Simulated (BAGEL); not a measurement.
# SiHCl3 (SMILES [H][Si](Cl)(Cl)Cl): HF/3-21G (density fitting with qzvpp-jkfit)

Aim: the vertical singlet–triplet gap of SiHCl3 at HF/3-21G (density fitting with qzvpp-jkfit), from 2 runs. 

Program for the calculation: BAGEL 1.2.2.

5 further runs of the same task are left out: 4 that didn't finish, 1 set aside as unsound or not needed.

**What is known from experiment.**

Q: What are the ionisation energies?
A: Photoelectron spectroscopy gives compiled vertical values of 11.94 eV for the a₂ chlorine lone pair and 14.75 eV for the e Si–Cl σ orbital [1].

Q: What is known of the structure and charge distribution?
A: Reference works give an Si–Cl bond length of 2.02 Å, an old value [5], and a total dipole moment of 0.86 D [2].

Q: Where do the Si–H vibrations lie?
A: Older compiled values put the stretch at 2256 cm⁻¹ and the doubly degenerate bend at 802 cm⁻¹ [6]. Later gas-phase values for the bend are about 10 cm⁻¹ higher. The stretch is tabulated as ω_e but is an observed fundamental; anharmonicity places the harmonic wavenumber roughly 70–80 cm⁻¹ above it.

Q: How strong is the Si–H bond?
A: An older compiled dissociation energy is 91.3 kcal/mol at 298 K [4]; later determinations are higher. Zero-point energy, partly offset by the thermal terms, makes the purely electronic dissociation energy larger than the 298 K value by roughly 4 kcal/mol.

Q: How readily do radicals abstract the hydrogen?
A: Arrhenius fits to gas kinetics give compiled activation energies of 4.3 kcal/mol for CH₃, forming CH₄ and SiCl₃, and 6.0 kcal/mol for CF₃, forming CHF₃ and SiCl₃ [3]. These are temperature coefficients of the rate, not classical barrier heights.

Sources

[1] a printed reference work, on photoelectron ionization energies of small inorganic molecules
[2] a printed reference work, on dielectric and dipole properties of inorganic substances
[3] a printed reference work, on gas-phase hydrogen abstraction by radicals from silanes
[4] a printed reference work, on bond dissociation energies of polyatomic molecules
[5] a printed reference work, on covalent bond distances in inorganic molecules
[6] a printed reference work, on molecular constants of gaseous chlorine compounds

This is context; the session makes no direct comparison.

## 1. The molecule

SiHCl3: 5 atoms, total charge 0, spin state singlet. SMILES: `[H][Si](Cl)(Cl)Cl`. Geometry: relaxed at GFN2-xTB.

Bond lengths: Si1–Cl3 2.010 Å, Si1–Cl4 2.010 Å, Si1–Cl5 2.010 Å, Si1–H2 1.451 Å. Angles: Cl3–Si1–Cl4 109.7°, Cl3–Si1–Cl5 109.5°, Cl4–Si1–Cl5 109.7°, H2–Si1–Cl3 109.3°, H2–Si1–Cl4 109.4°, H2–Si1–Cl5 109.3°.

## 2. A single-point energy at HF/3-21G (density fitting with qzvpp-jkfit)

Input file job.json:

```json
{ "bagel" : [

{
  "title" : "molecule",
  "basis" : "3-21g",
  "df_basis" : "qzvpp-jkfit",
  "angstrom" : true,
  "geometry" : [
    { "atom" : "Si", "xyz" : [   -0.000330,   -0.000420,    0.108600 ] },
    { "atom" : "H", "xyz" : [    0.008670,   -0.016190,    1.559030 ] },
    { "atom" : "Cl", "xyz" : [    1.892710,    0.009030,   -0.565730 ] },
    { "atom" : "Cl", "xyz" : [   -0.955250,    1.647390,   -0.534550 ] },
    { "atom" : "Cl", "xyz" : [   -0.945810,   -1.639810,   -0.567350 ] }
  ]
},
{ "title" : "hf" },
{ "title" : "print", "file" : "orbitals.molden", "orbitals" : true }

]}
```

The run is started by

```sh
$ BAGEL_NUM_THREADS=1 BAGEL job.json > job.out
```

The log of the run:

```text
* using 1 threads per process

  ===============================================================
  ===============================================================

  *** Geometry ***

  { "atom" : "Si", "xyz" : [     -0.000624,     -0.000794,      0.205224 ] },
  { "atom" : "H", "xyz" : [      0.016384,     -0.030595,      2.946140 ] },
  { "atom" : "Cl", "xyz" : [      3.576704,      0.017064,     -1.069075 ] },
  { "atom" : "Cl", "xyz" : [     -1.805161,      3.113116,     -1.010153 ] },
  { "atom" : "Cl", "xyz" : [     -1.787322,     -3.098792,     -1.072136 ] },

  Number of auxiliary basis functions:      530

  Since a DF basis is specified, we compute 2- and 3-index integrals:
    o Being stored without compression. Storage requirement is 0.012 GB

  Number of basis functions:       54
  Number of electrons      :       66

    * METHOD: MOLECULE                             0.19

  *** RHF ***

  === Nuclear Repulsion ===
   342.2571438522

      * DIIS with orbital gradients will be used.

  === RHF iteration (3-21g) ===
      0      -1659.87898116          0.01074092           0.07
      1      -1659.95511310          0.00407839           0.07
      2      -1659.96427633          0.00047160           0.07
      3      -1659.96451851          0.00008218           0.07
      4      -1659.96452804          0.00002265           0.07
      5      -1659.96452878          0.00000441           0.07
      6      -1659.96452880          0.00000064           0.07
      7      -1659.96452880          0.00000016           0.07
      8      -1659.96452880          0.00000005           0.07
      9      -1659.96452880          0.00000001           0.07
     10      -1659.96452880          0.00000000           0.07
    * SCF iteration converged.

    * Permanent dipole moment:
           (   -0.000652,     0.005562,    -0.789029) a.u.

    * METHOD: HF                                   0.88

    * METHOD: PRINT                                0.01

  ===============================================================
```

It took 1.2 s on 1 thread of Arm Neoverse V2, shared host; peak memory 0.096 GiB.

## 3. The triplet, same level

Input file input.json:

```json
{ "bagel": [

{
  "title": "molecule",
  "basis": "3-21g",
  "df_basis": "qzvpp-jkfit",
  "angstrom": true,
  "geometry": [
    { "atom": "Si", "xyz": [   -0.000330,   -0.000420,    0.108600 ] },
    { "atom": "H", "xyz": [    0.008670,   -0.016190,    1.559030 ] },
    { "atom": "Cl", "xyz": [    1.892710,    0.009030,   -0.565730 ] },
    { "atom": "Cl", "xyz": [   -0.955250,    1.647390,   -0.534550 ] },
    { "atom": "Cl", "xyz": [   -0.945810,   -1.639810,   -0.567350 ] }
  ]
},
{
  "title": "uhf",
  "nopen": 2
},
{
  "title": "print",
  "file": "orbitals.molden",
  "orbitals": true
}

]}
```

The run is started by

```sh
$ BAGEL_NUM_THREADS=1 BAGEL input.json > input.out
```

The log of the run:

```text
* using 1 threads per process

  ===============================================================
  ===============================================================

  *** Geometry ***

  { "atom" : "Si", "xyz" : [     -0.000624,     -0.000794,      0.205224 ] },
  { "atom" : "H", "xyz" : [      0.016384,     -0.030595,      2.946140 ] },
  { "atom" : "Cl", "xyz" : [      3.576704,      0.017064,     -1.069075 ] },
  { "atom" : "Cl", "xyz" : [     -1.805161,      3.113116,     -1.010153 ] },
  { "atom" : "Cl", "xyz" : [     -1.787322,     -3.098792,     -1.072136 ] },

  Number of auxiliary basis functions:      530

  Since a DF basis is specified, we compute 2- and 3-index integrals:
    o Being stored without compression. Storage requirement is 0.012 GB

  Number of basis functions:       54
  Number of electrons      :       66

    * METHOD: MOLECULE                             0.19

  *** Open-shell HF ***

  === Nuclear Repulsion ===
   342.2571438522

      * DIIS with orbital gradients will be used.

  === UHF iteration (3-21g) ===
      0      -1659.52795857          0.02098793           0.14
      1      -1659.60836318          0.00945040           0.14
      2      -1659.62210869          0.00360810           0.13
      3      -1659.62486605          0.00040232           0.14
      4      -1659.62532558          0.00015042           0.13
      5      -1659.62539538          0.00010030           0.14
      6      -1659.62541709          0.00009717           0.14
      7      -1659.62542694          0.00009729           0.14
      8      -1659.62543656          0.00009751           0.14
      9      -1659.62543356          0.00009862           0.14
     10      -1659.62541690          0.00007521           0.14
     11      -1659.62542263          0.00006160           0.14
     12      -1659.62543260          0.00004394           0.14
     13      -1659.62544038          0.00001912           0.14
     14      -1659.62544116          0.00001315           0.14
     15      -1659.62544157          0.00001357           0.14
[... 58 lines of this table left out ...]
     74      -1659.62544088          0.00000002           0.14
     75      -1659.62544088          0.00000001           0.14
     76      -1659.62544088          0.00000001           0.14
     77      -1659.62544088          0.00000001           0.14
     78      -1659.62544088          0.00000001           0.14
     79      -1659.62544088          0.00000001           0.14
     80      -1659.62544088          0.00000001           0.14
     81      -1659.62544088          0.00000001           0.14
    * SCF iteration converged.

    * S^2 (UHF) is 2.0403

    * Permanent dipole moment:
           (   -0.026679,     0.031591,    -1.271153) a.u.

    * METHOD: UHF                                 11.39

    * METHOD: PRINT                                0.01

  ===============================================================
```

Run time: 12 s. Hardware: 1 thread of Arm Neoverse V2, shared host; peak memory 0.097 GiB.

## 4. Results

At HF/3-21G (density fitting with qzvpp-jkfit):

| quantity | value |
| --- | --- |
| singlet: total energy | -1659.96453 Eh |
| singlet: dipole moment | 2.01 D |
| singlet: HOMO energy | -13.29 eV |
| singlet: LUMO energy | 3.24 eV |
| singlet: HOMO–LUMO gap | 16.53 eV |
| triplet: total energy | -1659.62544 Eh |
| triplet: dipole moment | 3.23 D |
| triplet: ⟨S²⟩ | 2.040 |
| vertical energy of the triplet above the singlet | 9.227 eV |

**Reading.** At this shape the triplet lies 9.23 eV (213 kcal/mol) above the singlet.
